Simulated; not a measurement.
# F2: the potential curve near its minimum, part 2 of 3

Wanted for F2: the potential curve near its minimum.

Gaussian bases. The steps go on from the part before.

## (22) Bond length 1.2106 Å, r2SCAN-D4/def2-QZVPP

input.yaml reads:

```yaml
crystal:
  periodic: [false, false, false]
  atoms:
    - { symbol: F, position_ang: [0.0, 0.0, 0.0] }
    - { symbol: F, position_ang: [0.0, 0.0, 1.2106] }
basis:
  gaussian: { orbitals: def2-QZVPP.json }
hamiltonian:
  xc: r2scan
  dispersion: d4
```

Launch:

```console
> dft run input.yaml --threads 2 --pin off --max-ram 5120MiB --backend cpu --events-out ev --progress --plain --runs-dir out
```

Log, shortened:

```text
Warning: RAYON_NUM_THREADS=2 ignored (pool sized by the plan → 2); use --threads N
[...]
Functional definition: r2SCAN
[...]
374 factors; their error is unknown
[...]
mean field -5428.41661423 eV, -199.4906310599 hartree, gradient 1.0e-6 eV, S^2 0.000000; 0 other end points of the search recorded, 0 dependent functions left out
reference -5428.41661826 eV, -199.4906312082 hartree; 9, 9 occupied and 105, 105 virtual orbitals, 374 factors
Total energy: -5428.41783821 eV, -199.4906760406 hartree
```

Wall time 1.5 s (2 threads of Arm Neoverse N1, shared host); peak memory 0.098 GiB.

## (23) Bond length 1.2656 Å, r2SCAN-D4/def2-QZVPP

input.yaml, as its differences from that of step 22:

```diff
@@ -4,3 +4,3 @@
     - { symbol: F, position_ang: [0.0, 0.0, 0.0] }
-    - { symbol: F, position_ang: [0.0, 0.0, 1.2106] }
+    - { symbol: F, position_ang: [0.0, 0.0, 1.2656] }
 basis:
```

Launch:

```console
> dft run input.yaml --threads 2 --pin off --max-ram 5120MiB --backend cpu --events-out ev --progress --plain --runs-dir out
```

Log, shortened:

```text
Warning: RAYON_NUM_THREADS=2 ignored (pool sized by the plan → 2); use --threads N
[...]
[... 1 set-up line as earlier in the session ...]
[...]
374 factors; their error is unknown
[...]
mean field -5428.96892436 eV, -199.5109280828 hartree, gradient 1.7e-6 eV, S^2 0.000000; 0 other end points of the search recorded, 0 dependent functions left out
reference -5428.96892842 eV, -199.5109282320 hartree; 9, 9 occupied and 105, 105 virtual orbitals, 374 factors
Total energy: -5428.97014818 eV, -199.5109730574 hartree
```

It took 1.5 s on 2 threads of Arm Neoverse N1, shared host; peak memory 0.098 GiB.

## (24) Bond length 1.3137 Å, r2SCAN-D4/def2-QZVPP

input.yaml, as its differences from that of step 23:

```diff
@@ -4,3 +4,3 @@
     - { symbol: F, position_ang: [0.0, 0.0, 0.0] }
-    - { symbol: F, position_ang: [0.0, 0.0, 1.2656] }
+    - { symbol: F, position_ang: [0.0, 0.0, 1.3137] }
 basis:
```

Launch:

```console
> dft run input.yaml --threads 2 --pin off --max-ram 5120MiB --backend cpu --events-out ev --progress --plain --runs-dir out
```

Log, shortened:

```text
Warning: RAYON_NUM_THREADS=2 ignored (pool sized by the plan → 2); use --threads N
[...]
[... 1 set-up line as earlier in the session ...]
[...]
374 factors; their error is unknown
[...]
mean field -5429.24709592 eV, -199.5211506991 hartree, gradient 2.0e-6 eV, S^2 0.000000; 0 other end points of the search recorded, 0 dependent functions left out
reference -5429.24709999 eV, -199.5211508489 hartree; 9, 9 occupied and 105, 105 virtual orbitals, 374 factors
Total energy: -5429.24831956 eV, -199.5211956671 hartree
```

Run time: 1.5 s. Hardware: 2 threads of Arm Neoverse N1, shared host; peak memory 0.098 GiB.

## (25) Bond length 1.3481 Å, r2SCAN-D4/def2-QZVPP

input.yaml, as its differences from that of step 24:

```diff
@@ -4,3 +4,3 @@
     - { symbol: F, position_ang: [0.0, 0.0, 0.0] }
-    - { symbol: F, position_ang: [0.0, 0.0, 1.3137] }
+    - { symbol: F, position_ang: [0.0, 0.0, 1.3481] }
 basis:
```

Launch:

```console
> dft run input.yaml --threads 2 --pin off --max-ram 5120MiB --backend cpu --events-out ev --progress --plain --runs-dir out
```

Log, shortened:

```text
Warning: RAYON_NUM_THREADS=2 ignored (pool sized by the plan → 2); use --threads N
[...]
[... 1 set-up line as earlier in the session ...]
[...]
374 factors; their error is unknown
[...]
mean field -5429.35537752 eV, -199.5251299748 hartree, gradient 2.4e-6 eV, S^2 0.000000; 0 other end points of the search recorded, 0 dependent functions left out
reference -5429.35538162 eV, -199.5251301251 hartree; 9, 9 occupied and 105, 105 virtual orbitals, 374 factors
Total energy: -5429.35660102 eV, -199.5251749374 hartree
```

Wall time 1.4 s (2 threads of Arm Neoverse N1, shared host); peak memory 0.098 GiB.

## (26) Bond length 1.3756 Å, r2SCAN-D4/def2-QZVPP

input.yaml, as its differences from that of step 25:

```diff
@@ -4,3 +4,3 @@
     - { symbol: F, position_ang: [0.0, 0.0, 0.0] }
-    - { symbol: F, position_ang: [0.0, 0.0, 1.3481] }
+    - { symbol: F, position_ang: [0.0, 0.0, 1.3756] }
 basis:
```

Launch:

```console
> dft run input.yaml --threads 2 --pin off --max-ram 5120MiB --backend cpu --events-out ev --progress --plain --runs-dir out
```

Log, shortened:

```text
Warning: RAYON_NUM_THREADS=2 ignored (pool sized by the plan → 2); use --threads N
[...]
[... 1 set-up line as earlier in the session ...]
[...]
374 factors; their error is unknown
[...]
mean field -5429.39782607 eV, -199.5266899299 hartree, gradient 2.4e-6 eV, S^2 0.000000; 0 other end points of the search recorded, 0 dependent functions left out
reference -5429.39783017 eV, -199.5266900807 hartree; 9, 9 occupied and 105, 105 virtual orbitals, 374 factors
Total energy: -5429.39904943 eV, -199.5267348878 hartree
```

Wall time 1.5 s (2 threads of Arm Neoverse N1, shared host); peak memory 0.097 GiB.

## (27) Bond length 1.41 Å, r2SCAN-D4/def2-QZVPP

input.yaml, as its differences from that of step 26:

```diff
@@ -4,3 +4,3 @@
     - { symbol: F, position_ang: [0.0, 0.0, 0.0] }
-    - { symbol: F, position_ang: [0.0, 0.0, 1.3756] }
+    - { symbol: F, position_ang: [0.0, 0.0, 1.41] }
 basis:
```

Launch:

```console
> dft run input.yaml --threads 2 --pin off --max-ram 5120MiB --backend cpu --events-out ev --progress --plain --runs-dir out
```

Log, shortened:

```text
Warning: RAYON_NUM_THREADS=2 ignored (pool sized by the plan → 2); use --threads N
[...]
[... 1 set-up line as earlier in the session ...]
[...]
374 factors; their error is unknown
[...]
mean field -5429.40511018 eV, -199.5269576161 hartree, gradient 1.8e-5 eV, S^2 0.000000; 0 other end points of the search recorded, 0 dependent functions left out
reference -5429.40511430 eV, -199.5269577674 hartree; 9, 9 occupied and 105, 105 virtual orbitals, 374 factors
Total energy: -5429.40633337 eV, -199.5270025675 hartree
```

It took 1.4 s on 2 threads of Arm Neoverse N1, shared host; peak memory 0.098 GiB.

## (28) Bond length 1.4513 Å, r2SCAN-D4/def2-QZVPP

input.yaml, as its differences from that of step 27:

```diff
@@ -4,3 +4,3 @@
     - { symbol: F, position_ang: [0.0, 0.0, 0.0] }
-    - { symbol: F, position_ang: [0.0, 0.0, 1.41] }
+    - { symbol: F, position_ang: [0.0, 0.0, 1.4513] }
 basis:
```

Launch:

```console
> dft run input.yaml --threads 2 --pin off --max-ram 5120MiB --backend cpu --events-out ev --progress --plain --runs-dir out
```

Log, shortened:

```text
Warning: RAYON_NUM_THREADS=2 ignored (pool sized by the plan → 2); use --threads N
[...]
[... 1 set-up line as earlier in the session ...]
[...]
374 factors; their error is unknown
[...]
mean field -5429.35905731 eV, -199.5252652044 hartree, gradient 1.5e-5 eV, S^2 0.000000; 0 other end points of the search recorded, 0 dependent functions left out
reference -5429.35906145 eV, -199.5252653564 hartree; 9, 9 occupied and 105, 105 virtual orbitals, 374 factors
Total energy: -5429.36028028 eV, -199.5253101476 hartree
```

It took 1.4 s on 2 threads of Arm Neoverse N1, shared host; peak memory 0.098 GiB.

## (29) Bond length 1.4995 Å, r2SCAN-D4/def2-QZVPP

input.yaml, as its differences from that of step 28:

```diff
@@ -4,3 +4,3 @@
     - { symbol: F, position_ang: [0.0, 0.0, 0.0] }
-    - { symbol: F, position_ang: [0.0, 0.0, 1.4513] }
+    - { symbol: F, position_ang: [0.0, 0.0, 1.4995] }
 basis:
```

Launch:

```console
> dft run input.yaml --threads 2 --pin off --max-ram 5120MiB --backend cpu --events-out ev --progress --plain --runs-dir out
```

Log, shortened:

```text
Warning: RAYON_NUM_THREADS=2 ignored (pool sized by the plan → 2); use --threads N
[...]
[... 1 set-up line as earlier in the session ...]
[...]
374 factors; their error is unknown
[...]
mean field -5429.24692177 eV, -199.5211442993 hartree, gradient 2.9e-5 eV, S^2 0.000000; 0 other end points of the search recorded, 0 dependent functions left out
reference -5429.24692593 eV, -199.5211444521 hartree; 9, 9 occupied and 105, 105 virtual orbitals, 374 factors
Total energy: -5429.24814449 eV, -199.5211892335 hartree
```

Wall time 1.4 s (2 threads of Arm Neoverse N1, shared host); peak memory 0.098 GiB.

## (30) Bond length 1.5682 Å, r2SCAN-D4/def2-QZVPP

input.yaml, as its differences from that of step 29:

```diff
@@ -4,3 +4,3 @@
     - { symbol: F, position_ang: [0.0, 0.0, 0.0] }
-    - { symbol: F, position_ang: [0.0, 0.0, 1.4995] }
+    - { symbol: F, position_ang: [0.0, 0.0, 1.5682] }
 basis:
```

Launch:

```console
> dft run input.yaml --threads 2 --pin off --max-ram 5120MiB --backend cpu --events-out ev --progress --plain --runs-dir out
```

Log, shortened:

```text
Warning: RAYON_NUM_THREADS=2 ignored (pool sized by the plan → 2); use --threads N
[...]
[... 1 set-up line as earlier in the session ...]
[...]
374 factors; their error is unknown
[...]
mean field -5429.01090385 eV, -199.5124708007 hartree, gradient 3.4e-5 eV, S^2 0.000000; 0 other end points of the search recorded, 0 dependent functions left out
reference -5429.01090804 eV, -199.5124709545 hartree; 9, 9 occupied and 105, 105 virtual orbitals, 374 factors
Total energy: -5429.01212648 eV, -199.5125157315 hartree
```

Run time: 1.5 s. Hardware: 2 threads of Arm Neoverse N1, shared host; peak memory 0.097 GiB.

## (31) Bond length 1.2106 Å, B3LYP-D4/def2-QZVPP

input.yaml reads:

```yaml
crystal:
  periodic: [false, false, false]
  atoms:
    - { symbol: F, position_ang: [0.0, 0.0, 0.0] }
    - { symbol: F, position_ang: [0.0, 0.0, 1.2106] }
basis:
  gaussian: { orbitals: def2-QZVPP.json }
hamiltonian:
  xc: { name: B3LYP }
  dispersion: d4
```

Launch:

```console
> dft run input.yaml --threads 2 --pin off --max-ram 5120MiB --backend cpu --events-out ev --progress --plain --runs-dir out
```

Log, shortened:

```text
Warning: RAYON_NUM_THREADS=2 ignored (pool sized by the plan → 2); use --threads N
[...]
Functional definition: B3LYP
[...]
374 factors; their error is unknown
[...]
mean field -5430.68848223 eV, -199.5741206690 hartree, gradient 7.9e-6 eV, S^2 0.000000; 0 other end points of the search recorded, 0 dependent functions left out
reference -5430.68859765 eV, -199.5741249107 hartree; 9, 9 occupied and 105, 105 virtual orbitals, 374 factors
Total energy: -5430.69689202 eV, -199.5744297232 hartree
```

It took 0.75 s on 2 threads of Arm Neoverse N1, shared host; peak memory 0.11 GiB.

## (32) Bond length 1.2656 Å, B3LYP-D4/def2-QZVPP

input.yaml, as its differences from that of step 31:

```diff
@@ -4,3 +4,3 @@
     - { symbol: F, position_ang: [0.0, 0.0, 0.0] }
-    - { symbol: F, position_ang: [0.0, 0.0, 1.2106] }
+    - { symbol: F, position_ang: [0.0, 0.0, 1.2656] }
 basis:
```

Launch:

```console
> dft run input.yaml --threads 2 --pin off --max-ram 5120MiB --backend cpu --events-out ev --progress --plain --runs-dir out
```

Log, shortened:

```text
Warning: RAYON_NUM_THREADS=2 ignored (pool sized by the plan → 2); use --threads N
[...]
[... 1 set-up line as earlier in the session ...]
[...]
374 factors; their error is unknown
[...]
mean field -5431.23565133 eV, -199.5942287628 hartree, gradient 6.2e-6 eV, S^2 0.000000; 0 other end points of the search recorded, 0 dependent functions left out
reference -5431.23576744 eV, -199.5942330298 hartree; 9, 9 occupied and 105, 105 virtual orbitals, 374 factors
Total energy: -5431.24405802 eV, -199.5945377027 hartree
```

It took 0.74 s on 2 threads of Arm Neoverse N1, shared host; peak memory 0.11 GiB.

## (33) Bond length 1.3137 Å, B3LYP-D4/def2-QZVPP

input.yaml, as its differences from that of step 32:

```diff
@@ -4,3 +4,3 @@
     - { symbol: F, position_ang: [0.0, 0.0, 0.0] }
-    - { symbol: F, position_ang: [0.0, 0.0, 1.2656] }
+    - { symbol: F, position_ang: [0.0, 0.0, 1.3137] }
 basis:
```

Launch:

```console
> dft run input.yaml --threads 2 --pin off --max-ram 5120MiB --backend cpu --events-out ev --progress --plain --runs-dir out
```

Log, shortened:

```text
Warning: RAYON_NUM_THREADS=2 ignored (pool sized by the plan → 2); use --threads N
[...]
[... 1 set-up line as earlier in the session ...]
[...]
374 factors; their error is unknown
[...]
mean field -5431.50997530 eV, -199.6043099825 hartree, gradient 1.0e-5 eV, S^2 0.000000; 0 other end points of the search recorded, 0 dependent functions left out
reference -5431.51009200 eV, -199.6043142713 hartree; 9, 9 occupied and 105, 105 virtual orbitals, 374 factors
Total energy: -5431.51837848 eV, -199.6046187938 hartree
```

Run time: 0.72 s. Hardware: 2 threads of Arm Neoverse N1, shared host; peak memory 0.11 GiB.

## (34) Bond length 1.3481 Å, B3LYP-D4/def2-QZVPP

input.yaml, as its differences from that of step 33:

```diff
@@ -4,3 +4,3 @@
     - { symbol: F, position_ang: [0.0, 0.0, 0.0] }
-    - { symbol: F, position_ang: [0.0, 0.0, 1.3137] }
+    - { symbol: F, position_ang: [0.0, 0.0, 1.3481] }
 basis:
```

Launch:

```console
> dft run input.yaml --threads 2 --pin off --max-ram 5120MiB --backend cpu --events-out ev --progress --plain --runs-dir out
```

Log, shortened:

```text
Warning: RAYON_NUM_THREADS=2 ignored (pool sized by the plan → 2); use --threads N
[...]
[... 1 set-up line as earlier in the session ...]
[...]
374 factors; their error is unknown
[...]
mean field -5431.61591786 eV, -199.6082032997 hartree, gradient 7.2e-6 eV, S^2 0.000000; 0 other end points of the search recorded, 0 dependent functions left out
reference -5431.61603500 eV, -199.6082076045 hartree; 9, 9 occupied and 105, 105 virtual orbitals, 374 factors
Total energy: -5431.62431805 eV, -199.6085120010 hartree
```

It took 0.73 s on 2 threads of Arm Neoverse N1, shared host; peak memory 0.11 GiB.

## (35) Bond length 1.3756 Å, B3LYP-D4/def2-QZVPP

input.yaml, as its differences from that of step 34:

```diff
@@ -4,3 +4,3 @@
     - { symbol: F, position_ang: [0.0, 0.0, 0.0] }
-    - { symbol: F, position_ang: [0.0, 0.0, 1.3481] }
+    - { symbol: F, position_ang: [0.0, 0.0, 1.3756] }
 basis:
```

Launch:

```console
> dft run input.yaml --threads 2 --pin off --max-ram 5120MiB --backend cpu --events-out ev --progress --plain --runs-dir out
```

Log, shortened:

```text
Warning: RAYON_NUM_THREADS=2 ignored (pool sized by the plan → 2); use --threads N
[...]
[... 1 set-up line as earlier in the session ...]
[...]
374 factors; their error is unknown
[...]
mean field -5431.65673052 eV, -199.6097031374 hartree, gradient 1.2e-5 eV, S^2 0.000000; 0 other end points of the search recorded, 0 dependent functions left out
reference -5431.65684802 eV, -199.6097074554 hartree; 9, 9 occupied and 105, 105 virtual orbitals, 374 factors
Total energy: -5431.66512800 eV, -199.6100117393 hartree
```

It took 0.73 s on 2 threads of Arm Neoverse N1, shared host; peak memory 0.11 GiB.

## (36) Bond length 1.41 Å, B3LYP-D4/def2-QZVPP

input.yaml, as its differences from that of step 35:

```diff
@@ -4,3 +4,3 @@
     - { symbol: F, position_ang: [0.0, 0.0, 0.0] }
-    - { symbol: F, position_ang: [0.0, 0.0, 1.3756] }
+    - { symbol: F, position_ang: [0.0, 0.0, 1.41] }
 basis:
```

Launch:

```console
> dft run input.yaml --threads 2 --pin off --max-ram 5120MiB --backend cpu --events-out ev --progress --plain --runs-dir out
```

Log, shortened:

```text
Warning: RAYON_NUM_THREADS=2 ignored (pool sized by the plan → 2); use --threads N
[...]
[... 1 set-up line as earlier in the session ...]
[...]
374 factors; their error is unknown
[...]
mean field -5431.66220527 eV, -199.6099043308 hartree, gradient 1.0e-5 eV, S^2 0.000000; 0 other end points of the search recorded, 0 dependent functions left out
reference -5431.66232324 eV, -199.6099086660 hartree; 9, 9 occupied and 105, 105 virtual orbitals, 374 factors
Total energy: -5431.67059895 eV, -199.6102127930 hartree
```

Wall time 0.71 s (2 threads of Arm Neoverse N1, shared host); peak memory 0.11 GiB.

## (37) Bond length 1.4513 Å, B3LYP-D4/def2-QZVPP

input.yaml, as its differences from that of step 36:

```diff
@@ -4,3 +4,3 @@
     - { symbol: F, position_ang: [0.0, 0.0, 0.0] }
-    - { symbol: F, position_ang: [0.0, 0.0, 1.41] }
+    - { symbol: F, position_ang: [0.0, 0.0, 1.4513] }
 basis:
```

Launch:

```console
> dft run input.yaml --threads 2 --pin off --max-ram 5120MiB --backend cpu --events-out ev --progress --plain --runs-dir out
```

Log, shortened:

```text
Warning: RAYON_NUM_THREADS=2 ignored (pool sized by the plan → 2); use --threads N
[...]
[... 1 set-up line as earlier in the session ...]
[...]
374 factors; their error is unknown
[...]
mean field -5431.61424793 eV, -199.6081419312 hartree, gradient 8.1e-6 eV, S^2 0.000000; 0 other end points of the search recorded, 0 dependent functions left out
reference -5431.61436648 eV, -199.6081462877 hartree; 9, 9 occupied and 105, 105 virtual orbitals, 374 factors
Total energy: -5431.62263643 eV, -199.6084502028 hartree
```

Run time: 0.72 s. Hardware: 2 threads of Arm Neoverse N1, shared host; peak memory 0.11 GiB.

## (38) Bond length 1.4995 Å, B3LYP-D4/def2-QZVPP

input.yaml, as its differences from that of step 37:

```diff
@@ -4,3 +4,3 @@
     - { symbol: F, position_ang: [0.0, 0.0, 0.0] }
-    - { symbol: F, position_ang: [0.0, 0.0, 1.4513] }
+    - { symbol: F, position_ang: [0.0, 0.0, 1.4995] }
 basis:
```

Launch:

```console
> dft run input.yaml --threads 2 --pin off --max-ram 5120MiB --backend cpu --events-out ev --progress --plain --runs-dir out
```

Log, shortened:

```text
Warning: RAYON_NUM_THREADS=2 ignored (pool sized by the plan → 2); use --threads N
[...]
[... 1 set-up line as earlier in the session ...]
[...]
374 factors; their error is unknown
[...]
mean field -5431.50008046 eV, -199.6039463540 hartree, gradient 6.2e-6 eV, S^2 0.000000; 0 other end points of the search recorded, 0 dependent functions left out
reference -5431.50019972 eV, -199.6039507365 hartree; 9, 9 occupied and 105, 105 virtual orbitals, 374 factors
Total energy: -5431.50846215 eV, -199.6042543752 hartree
```

Run time: 0.72 s. Hardware: 2 threads of Arm Neoverse N1, shared host; peak memory 0.11 GiB.

## (39) Bond length 1.5682 Å, B3LYP-D4/def2-QZVPP

input.yaml, as its differences from that of step 38:

```diff
@@ -4,3 +4,3 @@
     - { symbol: F, position_ang: [0.0, 0.0, 0.0] }
-    - { symbol: F, position_ang: [0.0, 0.0, 1.4995] }
+    - { symbol: F, position_ang: [0.0, 0.0, 1.5682] }
 basis:
```

Launch:

```console
> dft run input.yaml --threads 2 --pin off --max-ram 5120MiB --backend cpu --events-out ev --progress --plain --runs-dir out
```

Log, shortened:

```text
Warning: RAYON_NUM_THREADS=2 ignored (pool sized by the plan → 2); use --threads N
[...]
[... 1 set-up line as earlier in the session ...]
[...]
374 factors; their error is unknown
[...]
mean field -5431.26098910 eV, -199.5951599084 hartree, gradient 6.4e-6 eV, S^2 0.000000; 0 other end points of the search recorded, 0 dependent functions left out
reference -5431.26110939 eV, -199.5951643292 hartree; 9, 9 occupied and 105, 105 virtual orbitals, 374 factors
Total energy: -5431.26936092 eV, -199.5954675673 hartree
```

It took 0.76 s on 2 threads of Arm Neoverse N1, shared host; peak memory 0.11 GiB.

## (40) Bond length 1.2106 Å, CCSD(T)/def2-QZVPP

input.yaml reads:

```yaml
crystal:
  periodic: [false, false, false]
  atoms:
    - { symbol: F, position_ang: [0.0, 0.0, 0.0] }
    - { symbol: F, position_ang: [0.0, 0.0, 1.2106] }
basis:
  gaussian: { orbitals: def2-QZVPP.json }
correlation:
  method: ccsd_t
```

Launch:

```console
> dft run input.yaml --threads 2 --pin off --max-ram 5120MiB --backend cpu --events-out ev --progress --plain --runs-dir out
```

Log, shortened:

```text
Warning: RAYON_NUM_THREADS=2 ignored (pool sized by the plan → 2); use --threads N
[...]
Functional definition: HF
[...]
737 factors; integrals over basis functions are off by at most 1.0e-3 eV
[...]
mean field -5408.55309313 eV, -198.7606601234 hartree, gradient 4.9e-7 eV, S^2 0.000000; 0 other end points of the search recorded, 0 dependent functions left out
2 core orbitals not correlated: weight in the atoms' cores, before any rotation towards them, 1.000 or more for the frozen orbitals, at most 0.000 for the correlated occupied ones
reference -5408.55309313 eV, -198.7606601234 hartree; 7, 7 occupied and 105, 105 virtual orbitals, 737 factors
second order -14.81133772 eV of doubles, -0.00000000 eV of singles
cycle   1  -14.57369610 eV  change    2.4e-1 eV  update   5.5e-2
[...]
cycle   8  -14.87907407 eV  change   -4.3e-6 eV  update   9.4e-6
perturbative correction -0.44093913 eV, -0.0162042142 hartree
Total energy: -5423.87310633 eV, -199.3236602244 hartree
```

It took 3.5 s on 2 threads of Arm Neoverse N1, shared host; peak memory 0.39 GiB.

## (41) Bond length 1.2656 Å, CCSD(T)/def2-QZVPP

input.yaml, as its differences from that of step 40:

```diff
@@ -4,3 +4,3 @@
     - { symbol: F, position_ang: [0.0, 0.0, 0.0] }
-    - { symbol: F, position_ang: [0.0, 0.0, 1.2106] }
+    - { symbol: F, position_ang: [0.0, 0.0, 1.2656] }
 basis:
```

Launch:

```console
> dft run input.yaml --threads 2 --pin off --max-ram 5120MiB --backend cpu --events-out ev --progress --plain --runs-dir out
```

Log, shortened:

```text
Warning: RAYON_NUM_THREADS=2 ignored (pool sized by the plan → 2); use --threads N
[...]
[... 1 set-up line as earlier in the session ...]
[...]
735 factors; integrals over basis functions are off by at most 1.1e-3 eV
[...]
mean field -5408.91700135 eV, -198.7740335039 hartree, gradient 9.1e-7 eV, S^2 0.000000; 0 other end points of the search recorded, 0 dependent functions left out
2 core orbitals not correlated: weight in the atoms' cores, before any rotation towards them, 1.000 or more for the frozen orbitals, at most 0.000 for the correlated occupied ones
reference -5408.91700135 eV, -198.7740335039 hartree; 7, 7 occupied and 105, 105 virtual orbitals, 735 factors
second order -14.97393178 eV of doubles, -0.00000000 eV of singles
cycle   1  -14.67900675 eV  change    2.9e-1 eV  update   6.0e-2
[...]
cycle   8  -15.02408211 eV  change   -1.3e-5 eV  update   1.6e-5
perturbative correction -0.47123668 eV, -0.0173176287 hartree
Total energy: -5424.41232014 eV, -199.3434759663 hartree
```

Run time: 3.5 s. Hardware: 2 threads of Arm Neoverse N1, shared host; peak memory 0.39 GiB.

(Continued in part 3 of 3.)
